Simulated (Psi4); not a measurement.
**AgH (SMILES [AgH]): BP86/def2-TZVPPD (core potential, sweep point 5)**

Aim: the vertical ionisation energy of AgH at BP86/def2-TZVPPD (core potential, sweep point 5), from 2 runs. 

Program for the calculation: Psi4 1.11.

**Experimental background.**

Molecular spectroscopy gives the constants of the ¹Σ⁺ ground state. A compiled set has an equilibrium bond length rₑ of 1.618 Å, a rotational constant Bₑ of 6.449 cm⁻¹ and a harmonic frequency ωₑ of 1760 cm⁻¹ [3]. The bond length and the rotational constant agree with each other for the ordinary hydrogen isotope and amount to a single test of the geometry. The frequency is the harmonic one, to be set beside a calculated harmonic value and not beside an anharmonic fundamental.

Ultraviolet spectroscopy is the basis of another compiled equilibrium distance, 1.617 Å [4]. A third reference work gives the bond length as 1.61 Å [1].

Spectroscopy also characterises the excited A ¹Σ⁺ state, for which the compiled constants are rₑ = 1.64 Å and ωₑ = 1663 cm⁻¹ [3]. Excitation thus lengthens the bond by about 0.02 Å and lowers the harmonic frequency by 97 cm⁻¹.

For the energy of the bond, the compiled dissociation energies are 53 ± 2 kcal/mol [1] and, from the ground state, 53.2 ± 1.5 kcal/mol [2]. They probably refer to dissociation from the lowest vibrational level. In that case the calculated depth of the potential well must be reduced by the zero-point energy, about 2.5 kcal/mol, before it is compared with them; this correction is larger than either stated uncertainty.

Sources

[1] a printed reference work, on relativistic effects in heavy metal hydrides and dimers
[2] a printed reference work, on bonding in diatomic transition metal molecules
[3] a printed reference work, on spectroscopic constants of diatomic molecules
[4] a printed reference work, on gas-phase structures of small inorganic molecules

The runs below aren't set against these values.

### 1 The structure to begin with

The species is AgH (2 atoms), meant as a singlet with charge 0. As SMILES, `[AgH]`. The bond length is the measured one.

Bond lengths: Ag1–H2 1.618 Å.

### 2 A single-point energy at BP86/def2-TZVPPD (core potential, sweep point 5)

agh.inp reads:

```
memory 1600 MB

molecule {
  0 1
  Ag     0.00000000     0.00000000     0.00000000
  H      0.00000000     0.00000000     3.05776584
  units au
  symmetry c1
}

set {
  basis def2-TZVPPD
  reference rks
  puream true
  scf_type pk
  dft_radial_points 99
  dft_spherical_points 590
}

e, wfn = energy("bp86", return_wfn=True)
```

Started as:

```bash
$ psi4 -i agh.inp -o agh.out -n 1
```

agh.out:

```text
[...]
    !!!  WARNING: ECP capability is in beta. Please check occupations closely.  !!!
[...]
  Running in c1 symmetry.
[...]
  Nuclear repulsion =    6.213687049365428
[...]
  Multiplicity = 1
[...]
  Nalpha       = 10
  Nbeta        = 10
[...]
    Number of basis functions: 73
[...]
   @RKS iter   1:  -147.61717909872073   -2.14050e-01   4.53115e-03 ADIIS/DIIS
[...]
   @RKS iter   8:  -147.67883317842410   -9.19201e-09   4.37951e-07 DIIS
[...]
    Orbital Energies [Eh]
    ---------------------
    Doubly Occupied:
       1A     -3.588114     2A     -2.223446     3A     -2.213412
       4A     -2.213412     5A     -0.348754     6A     -0.293476
       7A     -0.293476     8A     -0.283814     9A     -0.283814
      10A     -0.222340
[...]
  @RKS Final Energy:  -147.67883317842410
   => Energetics <=
    Nuclear Repulsion Energy =              6.2136870493654284
    One-Electron Energy =                -273.6603518223823812
    Two-Electron Energy =                 134.3167129485514977
    DFT Exchange-Correlation Energy =     -14.5488813539586452
    Empirical Dispersion Energy =           0.0000000000000000
    VV10 Nonlocal Energy =                  0.0000000000000000
    Total Energy =                       -147.6788331784240995
[...]
 Multipole Moments:
 ------------------------------------------------------------------------------------
     Multipole            Electronic (a.u.)      Nuclear  (a.u.)        Total (a.u.)
 ------------------------------------------------------------------------------------
 L = 1.  Multiply by 2.5417464519 to convert [e a0] to [Debye]
 Dipole X            :          0.0000009            0.0000000            0.0000009
 Dipole Y            :         -0.0000391            0.0000000           -0.0000391
 Dipole Z            :         -3.4217713            2.4866214           -0.9351499
 Magnitude           :                                                    0.9351499
[...]
```

It took 6.6 s on 1 thread of Intel Xeon Platinum 8259CL at 2.50GHz (Skylake/Cascade Lake), shared host; peak memory 0.51 GiB.

### 3 The doublet cation

input.in reads:

```
memory 1600 MB

molecule molecule1 {
  1 2
  Ag     0.00000000     0.00000000     0.00000000
  H      0.00000000     0.00000000     3.05776584
  units au
  symmetry c1
}

set globals {
  basis def2-TZVPPD
  reference uks
  puream true
  scf_type pk
  dft_radial_points 99
  dft_spherical_points 590
  maxiter 150
}

energy("bp86")
```

Started as:

```bash
$ psi4 -n 1 input.in input.out
```

input.out:

```text
[...]
    !!!  WARNING: ECP capability is in beta. Please check occupations closely.  !!!
[...]
  Running in c1 symmetry.
[...]
  Nuclear repulsion =    6.213687049365428
[...]
  Multiplicity = 2
[...]
  Nalpha       = 10
  Nbeta        = 9
[...]
    Number of basis functions: 73
[...]
   @UKS iter   1:  -147.18047912467213    2.22650e-01   7.56489e-03 DIIS/ADIIS
[...]
   @UKS iter   9:  -147.32278325278435   -1.24462e-08   1.19254e-07 DIIS
[...]
   @S^2 Observed:                7.545337069E-01
[...]
    Orbital Energies [Eh]
    ---------------------
    Alpha Occupied:
       1A     -3.916654     2A     -2.559035     3A     -2.538673
       4A     -2.538673     5A     -0.683001     6A     -0.615335
       7A     -0.615335     8A     -0.606581     9A     -0.606581
      10A     -0.534835
    Alpha Virtual:
      11A     -0.365671    12A     -0.249930    13A     -0.249930
      14A     -0.121706    15A     -0.108967    16A     -0.044794
      17A     -0.044794    18A     -0.044253    19A     -0.014004
      20A     -0.014004    21A      0.126346    22A      0.126346
      23A      0.130308    24A      0.178182    25A      0.246704
[...]
  @UKS Final Energy:  -147.32278325278435
   => Energetics <=
    Nuclear Repulsion Energy =              6.2136870493654284
    One-Electron Energy =                -267.2335401962884021
    Two-Electron Energy =                 128.0069710205848423
    DFT Exchange-Correlation Energy =     -14.3099011264462064
    Empirical Dispersion Energy =           0.0000000000000000
    VV10 Nonlocal Energy =                  0.0000000000000000
    Total Energy =                       -147.3227832527843475
[...]
 Multipole Moments:
 ------------------------------------------------------------------------------------
     Multipole            Electronic (a.u.)      Nuclear  (a.u.)        Total (a.u.)
 ------------------------------------------------------------------------------------
 L = 1.  Multiply by 2.5417464519 to convert [e a0] to [Debye]
 Dipole X            :         -0.0000000            0.0000000           -0.0000000
 Dipole Y            :          0.0000008            0.0000000            0.0000008
 Dipole Z            :         -2.5284610            2.4866214           -0.0418396
 Magnitude           :                                                    0.0418396
[...]
```

Run time: 8.1 s. Hardware: 1 thread of Intel Xeon Platinum 8259CL at 2.50GHz (Skylake/Cascade Lake), shared host; peak memory 0.52 GiB.

### 4 Results

At BP86/def2-TZVPPD (core potential, sweep point 5):

| quantity | value |
| --- | --- |
| singlet AgH: total energy | -147.67883 Eh |
| singlet AgH: dipole moment | 2.38 D |
| singlet AgH: HOMO energy | -6.05 eV |
| singlet AgH: LUMO energy | -3.00 eV |
| singlet AgH: HOMO–LUMO gap | 3.05 eV |
| doublet cation: total energy | -147.32278 Eh |
| doublet cation: HOMO energy (highest over α and β) | -14.55 eV |
| doublet cation: LUMO energy (lowest over α and β) | -13.36 eV |
| doublet cation: ⟨S²⟩ | 0.755 |
| vertical ionisation energy (to the doublet cation) | 9.689 eV |

In words: The vertical ionisation energy comes to 9.69 eV (935 kJ/mol). The negative HOMO energy of the first species, 6.05 eV, lies 3.64 eV below that difference.
